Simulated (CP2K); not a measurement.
# HNO2 (nitrous acid) at DFTB2, part 2 of 2

CP2K 2026.2. Earlier steps stand in the parts before.

## (3) The doublet cation

Contents of calc.inp:

```
&FORCE_EVAL
    METHOD QUICKSTEP
    &DFT
        CHARGE 1
        MULTIPLICITY 2
        UKS T
        &QS
            METHOD DFTB
            EPS_DEFAULT 1.0E-10
            &DFTB
                SELF_CONSISTENT T
                &PARAMETER
                    PARAM_FILE_PATH DFTB/scc
                    PARAM_FILE_NAME scc_parameter
                    UFF_FORCE_FIELD uff_table
                &END PARAMETER
            &END DFTB
        &END QS
        &POISSON
            PERIODIC NONE
            POISSON_SOLVER ANALYTIC
        &END POISSON
        &SCF
            SCF_GUESS ATOMIC
            EPS_SCF 1.0E-06
            MAX_SCF 40
            &OT
                MINIMIZER CG
                PRECONDITIONER FULL_SINGLE_INVERSE
            &END OT
            &OUTER_SCF
                EPS_SCF 1.0E-06
                MAX_SCF 10
            &END OUTER_SCF
        &END SCF
        &PRINT
            &MOMENTS
                PERIODIC F
                REFERENCE COM
                MAX_MOMENT 1
            &END MOMENTS
            &MO_CUBES
                NLUMO 3
                NHOMO -1
                WRITE_CUBE F
            &END MO_CUBES
            &HIRSHFELD OFF
            &END HIRSHFELD
        &END PRINT
    &END DFT
    &SUBSYS
        &CELL
            ABC 10.8 10.9 12.8
            PERIODIC NONE
        &END CELL
        &COORD
            O      0.413650     0.047230     1.437260
            N      0.320150    -0.419400     0.377370
            O     -0.362650     0.434660    -0.492650
            H     -0.371140    -0.062490    -1.321980
        &END COORD
        &TOPOLOGY
            &CENTER_COORDINATES
            &END CENTER_COORDINATES
        &END TOPOLOGY
    &END SUBSYS
&END FORCE_EVAL

&GLOBAL
    PROJECT calc
    RUN_TYPE ENERGY
    PRINT_LEVEL MEDIUM
&END GLOBAL
```

On the command line:

```bash
$ OMP_NUM_THREADS=1 cp2k.psmp -i calc.inp -o calc.out
```

The program printed:

```text
CP2K| version string:                                       CP2K version 2026.2
 CP2K| Input file name                                                  calc.inp

 GLOBAL| Basis set file name                                           BASIS_SET
 GLOBAL| Potential file name                                           POTENTIAL
 GLOBAL| Coordinate file name                                      __STD_INPUT__
 GLOBAL| Method name                                                        CP2K
 GLOBAL| Project name                                                       calc
 GLOBAL| Run type                                                         ENERGY
 GLOBAL| FFT library                                                       FFTW3
 GLOBAL| Diagonalization library                                       ScaLAPACK
 GLOBAL| Global print level                                               MEDIUM
 GLOBAL| Total number of message passing processes                             1
 GLOBAL| Number of threads for this process                                    1
 GLOBAL| CPU model name                                                  UNKNOWN

 CELL| Volume [angstrom^3]:                                          1506.816000
 CELL| Vector a [angstrom]:      10.800     0.000     0.000   |a| =    10.800000
 CELL| Vector b [angstrom]:       0.000    10.900     0.000   |b| =    10.900000
 CELL| Vector c [angstrom]:       0.000     0.000    12.800   |c| =    12.800000
 CELL| Angle (b,c), alpha [degree]:                                    90.000000
 CELL| Angle (a,c), beta  [degree]:                                    90.000000
 CELL| Angle (a,b), gamma [degree]:                                    90.000000
 CELL| Numerically orthorhombic:                                             YES
 CELL| Periodicity                                                          NONE

 GENERATE|  Preliminary Number of Bonds generated:                             0
 GENERATE|  Achieved consistency in connectivity generation.

 ATOMIC KIND INFORMATION

  1. Atomic kind: O                                     Number of atoms:       2

     AE Potential information for                                         Oxygen
       Gaussian exponent of the core charge distribution:               3.753049
       Electronic configuration (s p d ...):                       4   4   0   0

  2. Atomic kind: N                                     Number of atoms:       1

     AE Potential information for                                       Nitrogen
       Gaussian exponent of the core charge distribution:               3.555556
       Electronic configuration (s p d ...):                       4   3   0   0

  3. Atomic kind: H                                     Number of atoms:       1

     AE Potential information for                                       Hydrogen
       Gaussian exponent of the core charge distribution:              12.500000
       Electronic configuration (s p d ...):                       1   0   0   0

 MOLECULE KIND INFORMATION

 All atoms are their own molecule, skipping detailed information

 TOTAL NUMBERS AND MAXIMUM NUMBERS

  Total number of            - Atomic kinds:                                   3
                             - Atoms:                                          4
                             - Shell sets:                                     0
                             - Shells:                                         7
                             - Primitive Cartesian functions:                  0
                             - Cartesian basis functions:                     13
                             - Spherical basis functions:                     13

  Maximum angular momentum of the orbital basis functions:                     1

  LRI_AUX Basis:
  Total number of            - Shell sets:                                     0
                             - Shells:                                         7
                             - Primitive Cartesian functions:                  0
                             - Cartesian basis functions:                     13
                             - Spherical basis functions:                     13
                               Maximum angular momentum                        1

  RI_HXC Basis:
  Total number of            - Shell sets:                                     0
                             - Shells:                                         7
                             - Primitive Cartesian functions:                  0
                             - Cartesian basis functions:                     13
                             - Spherical basis functions:                     13
                               Maximum angular momentum                        1

  AUX_FIT ADMM-Basis:
  Total number of            - Shell sets:                                     0
                             - Shells:                                         7
                             - Primitive Cartesian functions:                  0
                             - Cartesian basis functions:                     13
                             - Spherical basis functions:                     13
                               Maximum angular momentum                        1

  Nuclear Basis:
  Total number of            - Quantum atomic kinds:                           0
                             - Quantum atoms:                                  0
                             - Shell sets:                                     0
                             - Shells:                                         7
                             - Primitive Cartesian functions:                  0
                             - Cartesian basis functions:                     13
                             - Spherical basis functions:                     13
                               Maximum angular momentum                        1

 MODULE QUICKSTEP: ATOMIC COORDINATES IN ANGSTROM

   Atom Kind Element         X             Y             Z       Z(eff)     Mass
      1    1 O     8      5.792395      5.489600      7.779620   6.0000  15.9994
      2    2 N     7      5.698895      5.022970      6.719730   5.0000  14.0067
      3    1 O     8      5.016095      5.877030      5.849710   6.0000  15.9994
      4    3 H     1      5.007605      5.379880      5.020380   1.0000   1.0079

 SCF PARAMETERS         Density guess:                                    ATOMIC
                        --------------------------------------------------------
                        max_scf:                                              40
                        max_scf_history:                                       0
                        max_diis:                                              4
                        --------------------------------------------------------
                        eps_scf:                                        1.00E-06
                        eps_scf_history:                                0.00E+00
                        eps_diis:                                       0.00E+00
                        eps_eigval:                                     1.00E-05
                        --------------------------------------------------------
                        level_shift [a.u.]:                             0.000000
                        --------------------------------------------------------
                        Outer loop SCF in use
                        No variables optimised in outer loop
                        eps_scf                                         1.00E-06
                        max_scf                                               10
                        No outer loop optimization
                        step_size                                       5.00E-01

 PW_GRID| Information for grid number                                          1
 PW_GRID| Cutoff [a.u.]                                                      1.0
 PW_GRID| spherical cutoff:                                                   NO
 PW_GRID|   Bounds   1             -4       4                Points:           9
 PW_GRID|   Bounds   2             -4       4                Points:           9
 PW_GRID|   Bounds   3             -6       5                Points:          12
 PW_GRID| Volume element (a.u.^3)   10.46         Volume (a.u.^3)     10168.4985
 PW_GRID| Grid span                                                    FULLSPACE

 POISSON| Solver                                                        ANALYTIC
 POISSON| Periodicity                                                       NONE

 Extrapolation method: initial_guess

 Spin 1

 Number of electrons:                                                          9
 Number of occupied orbitals:                                                  9
 Number of molecular orbitals:                                                 9

 Spin 2

 Number of electrons:                                                          8
 Number of occupied orbitals:                                                  8
 Number of molecular orbitals:                                                 8

 Number of orbital functions:                                                 13
 Number of independent orbital functions:                                     13

 SCF WAVEFUNCTION OPTIMIZATION

  ----------------------------------- OT ---------------------------------------
  Minimizer      : CG                  : conjugate gradient
  Preconditioner : FULL_SINGLE_INVERSE : inversion of
                                         H + eS - 2*(Sc)(c^T*H*c+const)(Sc)^T
  Precond_solver : DEFAULT
  Line search    : 2PNT                : 2 energies, one gradient
  stepsize       :    0.08000000                  energy_gap     :    0.08000000
  eps_taylor     :   0.10000E-15                  max_taylor     :             4
  ----------------------------------- OT ---------------------------------------

  Step     Update method      Time    Convergence         Total energy    Change
  ------------------------------------------------------------------------------
     1 OT CG       0.80E-01    0.0     0.17826279        -7.6211161407 -7.62E+00
     - OT LS       0.24E+00    0.0                       -8.0909617290
     2 OT CG       0.24E+00    0.0     0.18586755        -8.1967971649 -5.76E-01
     - OT LS       0.78E-01    0.0                       -7.6816697415
     3 OT CG       0.78E-01    0.0     0.16912765        -8.3217691178 -1.25E-01
     - OT LS       0.16E+00    0.0                       -8.6933109910
     4 OT CG       0.16E+00    0.0     0.10777678        -8.6939843991 -3.72E-01
     - OT LS       0.23E-01    0.0                       -8.5891381300
     5 OT CG       0.23E-01    0.0     0.10982781        -8.6963758685 -2.39E-03
     - OT LS       0.90E-01    0.0                       -8.7498374573
     6 OT CG       0.90E-01    0.0     0.03465732        -8.8094683831 -1.13E-01
     - OT LS       0.22E+00    0.0                       -8.8253908119
     7 OT CG       0.22E+00    0.0     0.03896558        -8.8327762939 -2.33E-02
     - OT LS       0.21E+00    0.0                       -8.8671847425
     8 OT CG       0.21E+00    0.0     0.03491660        -8.8671962111 -3.44E-02
     - OT LS       0.14E+00    0.0                       -8.8799945401
[... 55 lines of this table left out ...]
     - OT LS       0.19E+00    0.0                       -8.9312550447
    37 OT CG       0.19E+00    0.0     0.00001075        -8.9312550447 -3.28E-09
     - OT LS       0.18E+00    0.0                       -8.9312550470
    38 OT CG       0.18E+00    0.0     0.00000659        -8.9312550470 -2.32E-09
     - OT LS       0.21E+00    0.0                       -8.9312550480
    39 OT CG       0.21E+00    0.0     0.00000442        -8.9312550480 -1.02E-09
     - OT LS       0.27E+00    0.0                       -8.9312550486
    40 OT CG       0.27E+00    0.0     0.00000372        -8.9312550486 -5.81E-10

  Leaving inner SCF loop after reaching    40 steps.

  Core Hamiltonian energy:                                     -9.42975510309085
  Repulsive potential energy:                                   0.31780577002128
  Electronic energy:                                            0.18069428448529
  Dispersion energy:                                            0.00000000000000

  Total energy:                                                -8.93125504858428

  outer SCF iter =    1 RMS gradient =   0.37E-05 energy =         -8.9312550486

  ----------------------------------- OT ---------------------------------------
  Minimizer      : CG                  : conjugate gradient
  Preconditioner : FULL_SINGLE_INVERSE : inversion of
                                         H + eS - 2*(Sc)(c^T*H*c+const)(Sc)^T
  Precond_solver : DEFAULT
  Line search    : 2PNT                : 2 energies, one gradient
  stepsize       :    0.08000000                  energy_gap     :    0.08000000
  eps_taylor     :   0.10000E-15                  max_taylor     :             4
  ----------------------------------- OT ---------------------------------------

  Step     Update method      Time    Convergence         Total energy    Change
  ------------------------------------------------------------------------------
     1 OT CG       0.80E-01    0.0     0.00000595        -8.9312550489 -3.20E-10
     - OT LS       0.16E+00    0.0                       -8.9312550494
     2 OT CG       0.16E+00    0.0     0.00000477        -8.9312550495 -6.23E-10
     - OT LS       0.18E+00    0.0                       -8.9312550500
     3 OT CG       0.18E+00    0.0     0.00000344        -8.9312550500 -4.57E-10
     - OT LS       0.13E+00    0.0                       -8.9312550501
     4 OT CG       0.13E+00    0.0     0.00000163        -8.9312550502 -1.70E-10
     - OT LS       0.22E+00    0.0                       -8.9312550502
     5 OT CG       0.22E+00    0.0     0.00000099        -8.9312550502 -6.36E-11

  *** SCF run converged in     5 steps ***

  Core Hamiltonian energy:                                     -9.42975530456485
  Repulsive potential energy:                                   0.31780577002128
  Electronic energy:                                            0.18069448432549
  Dispersion energy:                                            0.00000000000000

  Total energy:                                                -8.93125505021808

  outer SCF iter =    2 RMS gradient =   0.99E-06 energy =         -8.9312550502
  outer SCF loop converged in   2 iterations or   88 steps

 MULLIKEN POPULATION ANALYSIS

 # Atom  Element  Kind  Atomic population (alpha,beta)   Net charge  Spin moment
      1              1           3.154523     2.645825     0.199652     0.508699
      3              1           3.153278     2.948693    -0.101971     0.204584
      2              2           2.390833     2.105265     0.503902     0.285568
      4              3           0.301366     0.300217     0.398417     0.001149
 # Total charge and spin         9.000000     8.000000     1.000000

 TB_DIPOLE| Dipole type                                             non-periodic
 TB_DIPOLE| Ref. Point [Bohr]      10.36236288      10.35583744      12.75170687
 TB_DIPOLE| Moment [a.u.]           0.05336668      -0.58360376      -0.76516166
 TB_DIPOLE| Moment [Debye]          0.13564456      -1.48337266      -1.94484675
 TB_DIPOLE| Derivative [a.u.]       0.00000000       0.00000000       0.00000000

 *** WARNING in qs_scf_post_tb.F:608 :: Printing of MO cube files not ***
 *** implemented for TB methods.                                      ***

 ENERGY| Total FORCE_EVAL ( QS ) energy [hartree]             -8.931255050218084

 MEMORY| Estimated peak process memory [MiB]                                 138

 -------------------------------------------------------------------------------
 ----                             MULTIGRID INFO                            ----
 -------------------------------------------------------------------------------
 total grid count     :             0              cutoff [a.u.]            1.00

 -------------------------------------------------------------------------------
 -                                                                             -
 -                                T I M I N G                                  -
 -                                                                             -
 -------------------------------------------------------------------------------
 SUBROUTINE                       CALLS  ASD         SELF TIME        TOTAL TIME
                                MAXIMUM       AVERAGE  MAXIMUM  AVERAGE  MAXIMUM
 CP2K                                 1  1.0    0.002    0.002    0.629    0.629
 qs_energies                          1  2.0    0.000    0.000    0.608    0.608
 scf_env_do_scf                       1  3.0    0.000    0.000    0.604    0.604
 scf_env_do_scf_inner_loop           88  4.0    0.004    0.004    0.587    0.587
 qs_scf_new_mos                      88  5.0    0.000    0.000    0.557    0.557
 qs_scf_loop_do_ot                   88  6.0    0.000    0.000    0.557    0.557
 ot_scf_mini                         88  7.0    0.001    0.001    0.520    0.520
 dbcsr_multiply_generic            2518  9.8    0.032    0.032    0.488    0.488
 ot_mini                             88  8.0    0.000    0.000    0.252    0.252
 qs_ot_get_derivative                90  9.0    0.000    0.000    0.225    0.225
 make_m2s                          5036 10.8    0.015    0.015    0.208    0.208
 qs_ot_get_p                        180  8.0    0.000    0.000    0.171    0.171
 qs_ot_get_derivative_diag           78 10.0    0.001    0.001    0.161    0.161
 multiply_cannon                   2518 10.8    0.080    0.080    0.131    0.131
 make_images                       5036 11.8    0.042    0.042    0.114    0.114
 -------------------------------------------------------------------------------

 -------------------------------------------------------------------------------
```

Wall time 0.82 s (1 thread of Arm Neoverse V2, shared host).

## (4) Outcome

What follows sums up all 2 parts.

Level: DFTB2.

| quantity | value |
| --- | --- |
| singlet HNO2: total energy | -9.32296 Eh |
| singlet HNO2: dipole moment (from atomic charges alone) | 2.48 D |
| doublet cation: total energy | -8.93126 Eh |
| vertical ionisation energy (to the doublet cation) | 10.659 eV |

**Reading.** The vertical ionisation energy comes to 10.66 eV (246 kcal/mol). The dipole (singlet HNO2) comes from point charges on the atoms alone, without atomic dipoles, so it is partial.
